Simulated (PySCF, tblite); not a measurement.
# CO₂: changes of charge, part 2 of 4

tblite 0.8.0 and PySCF 2.14.0. Atoms count from 0.

## (12) Single point (CO2): wB97X-D3(BJ)/ma-def2-TZVP

Geometry: PBE0-D3(BJ)/ma-def2-SVP, that of another charge or spin state.

Job settings and geometry (Å):

```
{"job": {"kind": "sp", "xc": "wB97X", "basis": "ma-def2-TZVP", "d3": "d3bj", "grid": 2}, "charge": 0, "multiplicity": 1}
O     -1.152982     0.163015    -0.024646
C      0.015151     0.100313    -0.016765
O      1.183263     0.037618    -0.008886
```

Output:

```text
coarse grid: 3264 points
cycle   1  E = -188.5430370565  dE =  5.858e-01  |g| = 8.911e-01  |ddm| = 1.555e+00
cycle   2  E = -188.4854113780  dE =  5.763e-02  |g| = 1.148e+00  |ddm| = 9.480e-01
cycle   3  E = -188.6944377632  dE = -2.090e-01  |g| = 3.928e-02  |ddm| = 4.833e-01
cycle   4  E = -188.6947121185  dE = -2.744e-04  |g| = 1.199e-02  |ddm| = 2.976e-02
cycle   5  E = -188.6947470869  dE = -3.497e-05  |g| = 2.551e-03  |ddm| = 7.490e-03
cycle   6  E = -188.6947492396  dE = -2.153e-06  |g| = 4.436e-04  |ddm| = 2.457e-03
final grid: 33624 points
cycle   7  E = -188.6986072338  dE = -1.630e-05  |g| = 5.465e-03  |ddm| = 2.566e-02
cycle   8  E = -188.6986057979  dE =  1.436e-06  |g| = 6.192e-03  |ddm| = 3.934e-03
cycle   9  E = -188.6986115188  dE = -5.721e-06  |g| = 2.901e-04  |ddm| = 2.531e-03
cycle  10  E = -188.6986115351  dE = -1.625e-08  |g| = 7.254e-05  |ddm| = 1.820e-04
cycle  11  E = -188.6986115360  dE = -9.641e-10  |g| = 2.402e-05  |ddm| = 6.098e-05
converged SCF energy = -188.6986115360
```

Run time: 0.99 s. Hardware: 1 thread of Arm Neoverse V1, shared host.

## (13) Single point (CO2+ (doublet), O=C=[O+]): wB97X-D3(BJ)/ma-def2-TZVP

Geometry: PBE0-D3(BJ)/ma-def2-SVP.

Job settings and geometry (Å):

```
{"job": {"kind": "sp", "xc": "wB97X", "basis": "ma-def2-TZVP", "d3": "d3bj", "grid": 2}, "charge": 1, "multiplicity": 2}
O     -1.152982     0.163015    -0.024646
C      0.015151     0.100313    -0.016765
O      1.183263     0.037618    -0.008886
```

Output:

```text
final grid: 33624 points
cycle   1  E = -188.1635176567  dE = -3.229e-02  |g| = 2.867e-01  |ddm| = 2.964e-01
cycle   2  E = -188.1610285792  dE =  2.489e-03  |g| = 2.958e-01  |ddm| = 2.315e-01
cycle   3  E = -188.1880221238  dE = -2.699e-02  |g| = 2.691e-02  |ddm| = 1.265e-01
cycle   4  E = -188.1884814037  dE = -4.593e-04  |g| = 9.094e-03  |ddm| = 1.789e-02
cycle   5  E = -188.1886585380  dE = -1.771e-04  |g| = 1.898e-03  |ddm| = 1.573e-02
cycle   6  E = -188.1886662748  dE = -7.737e-06  |g| = 4.196e-04  |ddm| = 3.759e-03
cycle   7  E = -188.1886665699  dE = -2.950e-07  |g| = 1.333e-04  |ddm| = 6.664e-04
cycle   8  E = -188.1886666038  dE = -3.397e-08  |g| = 5.687e-05  |ddm| = 2.307e-04
cycle   9  E = -188.1886666055  dE = -1.658e-09  |g| = 4.870e-05  |ddm| = 5.371e-05
converged SCF energy = -188.1886666055
```

It took 1.9 s on 1 thread of Arm Neoverse V1, shared host.

## (14) Single point (CO₂): wB97X-D3(BJ)/ma-def2-TZVP in water

Geometry: PBE0-D3(BJ)/ma-def2-SVP.

Job settings and geometry (Å):

```
{"job": {"kind": "sp", "xc": "wB97X", "basis": "ma-def2-TZVP", "d3": "d3bj", "grid": 2, "solvent": "water"}, "charge": 0, "multiplicity": 1}
O     -1.149851     0.163711    -0.012205
C      0.007494     0.102011    -0.008349
O      1.164849     0.040311    -0.004493
```

Output:

```text
final grid: 33624 points
cycle   1  E = -188.7020550308  dE = -1.572e-04  |g| = 1.938e-02  |ddm| = 6.176e-02
cycle   2  E = -188.7020491987  dE =  5.832e-06  |g| = 2.113e-02  |ddm| = 1.793e-02
cycle   3  E = -188.7021197745  dE = -7.058e-05  |g| = 1.326e-03  |ddm| = 9.304e-03
cycle   4  E = -188.7021201840  dE = -4.095e-07  |g| = 3.572e-04  |ddm| = 1.977e-03
cycle   5  E = -188.7021202341  dE = -5.002e-08  |g| = 2.021e-05  |ddm| = 9.870e-04
cycle   6  E = -188.7021202343  dE = -2.109e-10  |g| = 6.349e-06  |ddm| = 4.075e-05
converged SCF energy = -188.7021202343
```

It took 0.88 s on 1 thread of Arm Neoverse V1, shared host.

## (15) Single point (CO₂+ (doublet), O=C=[O+]): wB97X-D3(BJ)/ma-def2-TZVP in water

Geometry: PBE0-D3(BJ)/ma-def2-SVP.

Job settings and geometry (Å):

```
{"job": {"kind": "sp", "xc": "wB97X", "basis": "ma-def2-TZVP", "d3": "d3bj", "grid": 2, "solvent": "water"}, "charge": 1, "multiplicity": 2}
O     -1.152982     0.163015    -0.024646
C      0.015151     0.100313    -0.016765
O      1.183263     0.037618    -0.008886
```

Output:

```text
final grid: 33624 points
cycle   1  E = -188.3061354419  dE = -3.252e-04  |g| = 1.922e-02  |ddm| = 6.070e-02
cycle   2  E = -188.3061242331  dE =  1.121e-05  |g| = 2.069e-02  |ddm| = 1.781e-02
cycle   3  E = -188.3062629069  dE = -1.387e-04  |g| = 9.983e-04  |ddm| = 9.210e-03
cycle   4  E = -188.3062634024  dE = -4.955e-07  |g| = 2.529e-04  |ddm| = 1.662e-03
cycle   5  E = -188.3062634451  dE = -4.265e-08  |g| = 3.307e-05  |ddm| = 5.700e-04
cycle   6  E = -188.3062634454  dE = -3.516e-10  |g| = 3.151e-05  |ddm| = 3.208e-05
converged SCF energy = -188.3062634454
```

Wall time 1.4 s (1 thread of Arm Neoverse V1, shared host).

## (16) Single point (CO₂− (doublet)): wB97X-D3(BJ)/ma-def2-TZVP

Geometry: PBE0-D3(BJ)/ma-def2-SVP, that of another charge or spin state.

Job settings and geometry (Å):

```
{"job": {"kind": "sp", "xc": "wB97X", "basis": "ma-def2-TZVP", "d3": "d3bj", "grid": 2}, "charge": -1, "multiplicity": 2}
O     -1.149851     0.163711    -0.012205
C      0.007494     0.102011    -0.008349
O      1.164849     0.040311    -0.004493
```

Output:

```text
final grid: 33624 points
cycle   1  E = -188.6697763948  dE = -9.833e-04  |g| = 2.202e-02  |ddm| = 1.180e+00
cycle   2  E = -188.6699165702  dE = -1.402e-04  |g| = 1.209e-02  |ddm| = 3.241e-01
cycle   3  E = -188.6699729442  dE = -5.637e-05  |g| = 3.206e-03  |ddm| = 1.926e-01
cycle   4  E = -188.6699777566  dE = -4.812e-06  |g| = 7.375e-04  |ddm| = 8.995e-02
cycle   5  E = -188.6699797662  dE = -2.010e-06  |g| = 2.425e-04  |ddm| = 1.565e-01
cycle   6  E = -188.6699801426  dE = -3.764e-07  |g| = 4.536e-05  |ddm| = 8.956e-02
cycle   7  E = -188.6699801525  dE = -9.895e-09  |g| = 3.948e-05  |ddm| = 1.069e-02
converged SCF energy = -188.6699801525
```

Wall time 1.6 s (1 thread of Arm Neoverse V1, shared host).

## (17) Relaxing the molecule with GFN2-xTB

This step treats CO₂− (doublet), labelled `O=[C][O-]` (the label fixes atoms and charge, not where charge and spin sit).

Job settings and geometry (Å):

```
{"job": {"kind": "relax", "xc": "GFN2-xTB", "basis": "xTB"}, "charge": -1, "multiplicity": 2}
O     -1.133600     0.157600    -0.017500
C     -0.003200     0.110700    -0.031400
O      1.182300     0.032700    -0.001300
```

Output:

```text
step      E/eV     max force
  0    -281.71315   13.681
  1    -281.70453   12.016
  2    -282.22171    5.311
  3    -282.57444    3.284
  4    -282.61436    1.390
  5    -282.62423    0.402
  6    -282.62941    0.592
  7    -282.61623    0.383
  8    -282.61460    0.294
  9    -282.61638    0.427
 10    -282.61655    0.483
 11    -282.61893    2.707
 12    -282.61376    0.422
 13    -282.42237    6.673
 14    -282.61288    0.492
 15    -282.61693    1.207
 16    -282.61910    1.465
 17    -282.80558    7.118
 18    -282.61743    0.797
 19    -282.61551    0.273
 20    -282.62121    1.702
 21    -282.58370    2.501
 22    -282.78116    6.268
 23    -282.58929    2.366
 24    -282.58974    4.000
 25    -282.59136    3.119
 26    -282.58546    4.526
 27    -282.61307    0.495
 28    -282.61355    0.472
 29    -282.61454    0.143
 30    -282.61467    0.098
 31    -282.61468    0.106
 32    -282.61468    0.112
 33    -282.61468    0.133
 34    -282.61469    0.189
 35    -282.62727    1.044
 36    -282.61468    0.194
 37    -282.61468    0.192
 38    -282.61459    0.186
 39    -282.61455    0.212
 40    -282.60397    1.309
 41    -282.61450    0.246
 42    -282.61444    0.291
 43    -282.59544    1.682
 44    -282.61451    0.242
 45    -282.61456    0.202
 46    -282.61463    0.040
 47    -282.61463    0.056
 48    -282.61463    0.055
 49    -282.61463    0.058
 50    -282.61463    0.060
 51    -282.61463    0.068
 52    -282.61464    0.085
 53    -282.61464    0.222
 54    -282.61466    0.227
 55    -282.61561    0.933
 56    -282.61421    0.319
 57    -282.61080    0.728
 58    -282.61474    0.148
 59    -282.61478    0.157
 60    -282.61463    0.113
 61    -282.61463    0.045
 62    -282.61463    0.112
 63    -282.61463    0.112
 64    -282.60150    1.448
 65    -282.61463    0.157
 66    -282.61464    0.107
 67    -282.61466    0.112
 68    -282.61466    0.115
 69    -282.61674    0.402
 70    -282.61462    0.105
 71    -282.61432    0.200
 72    -282.61464    0.098
 73    -282.61465    0.098
 74    -282.61465    0.104
 75    -282.61466    0.106
 76    -282.61468    0.139
 77    -282.61465    0.226
 78    -282.61475    0.164
 79    -282.61483    0.179
 80    -282.61423    0.225
 81    -282.61517    0.369
 82    -282.61605    0.348
 83    -282.62580    2.179
 84    -282.64096    3.942
 85    -282.54638    8.521
 86    -282.71761    5.378
 87    -282.77131    5.692
 88    -282.93920    8.064
 89    -283.08477    6.806
 90    -283.28469    2.772
 91    -283.21432    5.012
 92    -283.35236    0.804
 93    -283.35800    0.389
 94    -283.35940    0.073
 95    -283.35947    0.004
```

Step by step: (not every step is listed) (the energy doesn't fall at every step)

```csv
step,energy from step 0 (eV),largest force (eV/Å)
0,0.0000,13.6811
1,0.0086,12.0156
2,-0.5086,5.3112
3,-0.8613,3.2843
4,-0.9012,1.3905
5,-0.9111,0.4019
6,-0.9163,0.5919
7,-0.9031,0.3834
8,-0.9015,0.2944
16,-0.9060,1.4655
24,-0.8766,3.9996
32,-0.9015,0.1125
40,-0.8908,1.3088
48,-0.9015,0.0546
56,-0.9011,0.3194
64,-0.8884,1.4476
72,-0.9015,0.0980
80,-0.9011,0.2246
88,-1.2261,8.0640
90,-1.5715,2.7725
91,-1.5012,5.0118
92,-1.6392,0.8036
93,-1.6449,0.3889
94,-1.6463,0.0731
95,-1.6463,0.0041
```

Distances of close pairs at the start and the end, largest changes first:

```csv
bond,before (Å),after (Å),change (Å)
O0–C1,1.131,1.252,+0.121
C1–O2,1.188,1.252,+0.064
```

The final coordinates are the input of the step that follows.

## (18) Harmonic vibrations with GFN2-xTB

Job settings and geometry (Å):

```
{"job": {"kind": "ir", "xc": "GFN2-xTB", "basis": "xTB"}, "charge": -1, "multiplicity": 2}
O     -0.925757     0.504305    -0.571535
C      0.241134     0.219016    -0.218261
O      0.730077    -0.422363     0.739643
```

Output:

```text
mode    cm-1     km/mol
  1     608.7     25.70
  2    1368.6      6.28
  3    1738.2    741.27
ZPE 22.224  H(298)-E 32.574  G(298)-E -39.255 kJ/mol  S 240.92 J/(mol K)
```

The strongest bands and the atoms that carry them (share of the mass-weighted mode):

```csv
cm⁻¹,km/mol,atoms
609,25.7,"C1 39 %, O0 31 %, O2 31 %"
1369,6.3,"C1 34 %, O2 33 %, O0 33 %"
1738,741.3,"C1 69 %, O0 15 %, O2 15 %"
```

## (19) Geometry optimisation at PBE0-D3(BJ)/ma-def2-SVP

This step treats CO₂− (doublet), labelled `O=[C][O-]` (the label fixes atoms and charge, not where charge and spin sit).

Job settings and geometry (Å):

```
{"job": {"xc": "PBE0", "basis": "ma-def2-SVP", "d3": "d3bj", "grid": 1, "kind": "geom"}, "charge": -1, "multiplicity": 2}
O     -0.925757     0.504305    -0.571535
C      0.241134     0.219016    -0.218261
O      0.730077    -0.422363     0.739643
```

Output:

```text
step   0  E = -188.23396540  max force = 0.029983
step   1  E = -188.23565901  max force = 0.006919
step   2  E = -188.23575617  max force = 0.000342
step   3  E = -188.23575712  max force = 0.000161
optimisation converged
```

It took 3 s on 1 thread of Arm Neoverse V1, shared host.

The steps of the relaxation:

```csv
step,energy from step 0 (eV),largest force component (eV/Å)
0,0.0000,1.5418
1,-0.0461,0.3558
2,-0.0487,0.0176
3,-0.0488,0.0083
```

Distances of close pairs at the start and the end, largest changes first:

```csv
bond,before (Å),after (Å),change (Å)
C1–O2,1.252,1.227,-0.025
O0–C1,1.252,1.227,-0.025
```

The end geometry stands in the next job.

```csv
at the end point,value
point group (found at 0.08 Å tolerance),C2v
"rotational constants (GHz, main isotopes)","295.2, 12.067, 11.593"
⟨S²⟩,0.753
```

## (20) Harmonic vibrations (CO₂− (doublet), O=[C][O-]): PBE0-D3(BJ)/ma-def2-SVP

Job settings and geometry (Å):

```
{"job": {"xc": "PBE0", "basis": "ma-def2-SVP", "d3": "d3bj", "grid": 2, "kind": "hessian"}, "charge": -1, "multiplicity": 2}
O     -0.913263     0.503540    -0.570325
C      0.218930     0.207922    -0.201353
O      0.739787    -0.410504     0.721525
```

Output:

```text
coarse grid: 3264 points
cycle   1  E = -188.0452837696  dE =  4.234e-01  |g| = 6.192e-01  |ddm| = 1.757e+00
cycle   2  E = -187.7332405530  dE =  3.120e-01  |g| = 1.096e+00  |ddm| = 4.107e+00
cycle   3  E = -188.1975829466  dE = -4.643e-01  |g| = 3.859e-02  |ddm| = 2.730e+00
cycle   4  E = -188.1980840917  dE = -5.011e-04  |g| = 2.285e-02  |ddm| = 1.826e-01
cycle   5  E = -188.1983681596  dE = -2.841e-04  |g| = 3.575e-03  |ddm| = 1.110e-01
cycle   6  E = -188.1983749969  dE = -6.837e-06  |g| = 6.910e-04  |ddm| = 9.414e-03
final grid: 33624 points
cycle   7  E = -188.2357481756  dE =  3.167e-06  |g| = 6.657e-03  |ddm| = 1.105e-02
cycle   8  E = -188.2357164109  dE =  3.176e-05  |g| = 1.147e-02  |ddm| = 2.031e-02
cycle   9  E = -188.2357645515  dE = -4.814e-05  |g| = 3.970e-04  |ddm| = 1.029e-02
cycle  10  E = -188.2357646296  dE = -7.812e-08  |g| = 1.974e-04  |ddm| = 1.053e-03
cycle  11  E = -188.2357646485  dE = -1.887e-08  |g| = 1.751e-04  |ddm| = 6.300e-04
cycle  12  E = -188.2357646665  dE = -1.798e-08  |g| = 2.925e-05  |ddm| = 7.566e-04
cycle  13  E = -188.2357646675  dE = -1.043e-09  |g| = 6.344e-06  |ddm| = 1.630e-04
cycle  14  E = -188.2357646676  dE = -6.108e-11  |g| = 1.527e-06  |ddm| = 4.168e-05
converged SCF energy = -188.2357646676

mode    cm-1
  1     695.5
  2    1284.5
  3    1856.3
ZPE 22.946  H(298)-E 33.197  G(298)-E -38.199 kJ/mol  S 239.46 J/(mol K)
```

Run time: 12 s. Hardware: 1 thread of Arm Neoverse V1, shared host; peak memory 0.63 GiB.

Zero-point energy 22.95 kJ/mol (xTB gave 22.22).

## (21) Single point (CO2): wB97X-D3(BJ)/ma-def2-TZVP

Geometry: PBE0-D3(BJ)/ma-def2-SVP, that of another charge or spin state.

Job settings and geometry (Å):

```
{"job": {"kind": "sp", "xc": "wB97X", "basis": "ma-def2-TZVP", "d3": "d3bj", "grid": 2}, "charge": 0, "multiplicity": 1}
O     -0.913263     0.503540    -0.570325
C      0.218930     0.207922    -0.201353
O      0.739787    -0.410504     0.721525
```

Output:

```text
coarse grid: 3264 points
cycle   1  E = -188.4221108787  dE =  4.689e-01  |g| = 1.000e+00  |ddm| = 1.492e+00
cycle   2  E = -188.2349958463  dE =  1.871e-01  |g| = 1.536e+00  |ddm| = 1.176e+00
cycle   3  E = -188.6324288840  dE = -3.974e-01  |g| = 5.863e-02  |ddm| = 6.425e-01
cycle   4  E = -188.6330789231  dE = -6.500e-04  |g| = 1.992e-02  |ddm| = 3.565e-02
cycle   5  E = -188.6331845077  dE = -1.056e-04  |g| = 4.769e-03  |ddm| = 1.365e-02
cycle   6  E = -188.6331970380  dE = -1.253e-05  |g| = 1.167e-03  |ddm| = 6.409e-03
cycle   7  E = -188.6331980645  dE = -1.027e-06  |g| = 3.912e-04  |ddm| = 1.813e-03
final grid: 33624 points
cycle   8  E = -188.6361406532  dE = -1.249e-05  |g| = 5.435e-03  |ddm| = 1.615e-02
cycle   9  E = -188.6361372864  dE =  3.367e-06  |g| = 6.910e-03  |ddm| = 4.526e-03
cycle  10  E = -188.6361449642  dE = -7.678e-06  |g| = 4.434e-04  |ddm| = 2.912e-03
cycle  11  E = -188.6361449943  dE = -3.017e-08  |g| = 2.025e-04  |ddm| = 2.528e-04
cycle  12  E = -188.6361450001  dE = -5.732e-09  |g| = 9.497e-05  |ddm| = 1.200e-04
converged SCF energy = -188.6361450001
```

It took 1 s on 1 thread of Arm Neoverse V1, shared host.

## (22) Single point (CO2− (doublet), O=[C][O-]): wB97X-D3(BJ)/ma-def2-TZVP

Geometry: PBE0-D3(BJ)/ma-def2-SVP.

Job settings and geometry (Å):

```
{"job": {"kind": "sp", "xc": "wB97X", "basis": "ma-def2-TZVP", "d3": "d3bj", "grid": 2}, "charge": -1, "multiplicity": 2}
O     -0.913263     0.503540    -0.570325
C      0.218930     0.207922    -0.201353
O      0.739787    -0.410504     0.721525
```

Output:

```text
final grid: 33624 points
cycle   1  E = -188.6656583437  dE = -2.581e-02  |g| = 1.907e-01  |ddm| = 1.206e+00
cycle   2  E = -188.6741403698  dE = -8.482e-03  |g| = 1.254e-01  |ddm| = 7.034e-01
cycle   3  E = -188.6801288734  dE = -5.989e-03  |g| = 5.487e-03  |ddm| = 1.677e-01
cycle   4  E = -188.6801969941  dE = -6.812e-05  |g| = 4.024e-03  |ddm| = 7.243e-02
cycle   5  E = -188.6802193739  dE = -2.238e-05  |g| = 2.043e-03  |ddm| = 4.062e-02
cycle   6  E = -188.6802305529  dE = -1.118e-05  |g| = 7.719e-04  |ddm| = 3.987e-02
cycle   7  E = -188.6802331206  dE = -2.568e-06  |g| = 3.168e-04  |ddm| = 2.213e-02
cycle   8  E = -188.6802334380  dE = -3.174e-07  |g| = 2.378e-04  |ddm| = 6.603e-03
cycle   9  E = -188.6802334938  dE = -5.576e-08  |g| = 5.969e-05  |ddm| = 1.825e-03
cycle  10  E = -188.6802335051  dE = -1.131e-08  |g| = 1.673e-05  |ddm| = 7.038e-04
cycle  11  E = -188.6802335063  dE = -1.209e-09  |g| = 5.317e-06  |ddm| = 2.859e-04
converged SCF energy = -188.6802335063
```

Run time: 2.3 s. Hardware: 1 thread of Arm Neoverse V1, shared host.

## (23) Single point (CO₂− (doublet), O=[C][O-]): wB97X-D3(BJ)/ma-def2-TZVP in water

Geometry: PBE0-D3(BJ)/ma-def2-SVP.

Job settings and geometry (Å):

```
{"job": {"kind": "sp", "xc": "wB97X", "basis": "ma-def2-TZVP", "d3": "d3bj", "grid": 2, "solvent": "water"}, "charge": -1, "multiplicity": 2}
O     -0.913263     0.503540    -0.570325
C      0.218930     0.207922    -0.201353
O      0.739787    -0.410504     0.721525
```

Output:

```text
final grid: 33624 points
cycle   1  E = -188.7811301378  dE = -1.970e-03  |g| = 1.625e-02  |ddm| = 5.702e-01
cycle   2  E = -188.7815243017  dE = -3.942e-04  |g| = 9.967e-03  |ddm| = 1.657e-01
cycle   3  E = -188.7816228395  dE = -9.854e-05  |g| = 5.270e-03  |ddm| = 4.692e-02
cycle   4  E = -188.7816867021  dE = -6.386e-05  |g| = 2.518e-03  |ddm| = 5.386e-02
cycle   5  E = -188.7817013163  dE = -1.461e-05  |g| = 7.728e-04  |ddm| = 2.249e-02
cycle   6  E = -188.7817036053  dE = -2.289e-06  |g| = 1.784e-04  |ddm| = 5.764e-03
cycle   7  E = -188.7817036781  dE = -7.276e-08  |g| = 6.575e-05  |ddm| = 1.043e-03
cycle   8  E = -188.7817036861  dE = -7.983e-09  |g| = 5.435e-05  |ddm| = 2.281e-04
converged SCF energy = -188.7817036861
```

Wall time 1.8 s (1 thread of Arm Neoverse V1, shared host).

(Part 2 of 4 ends here.)
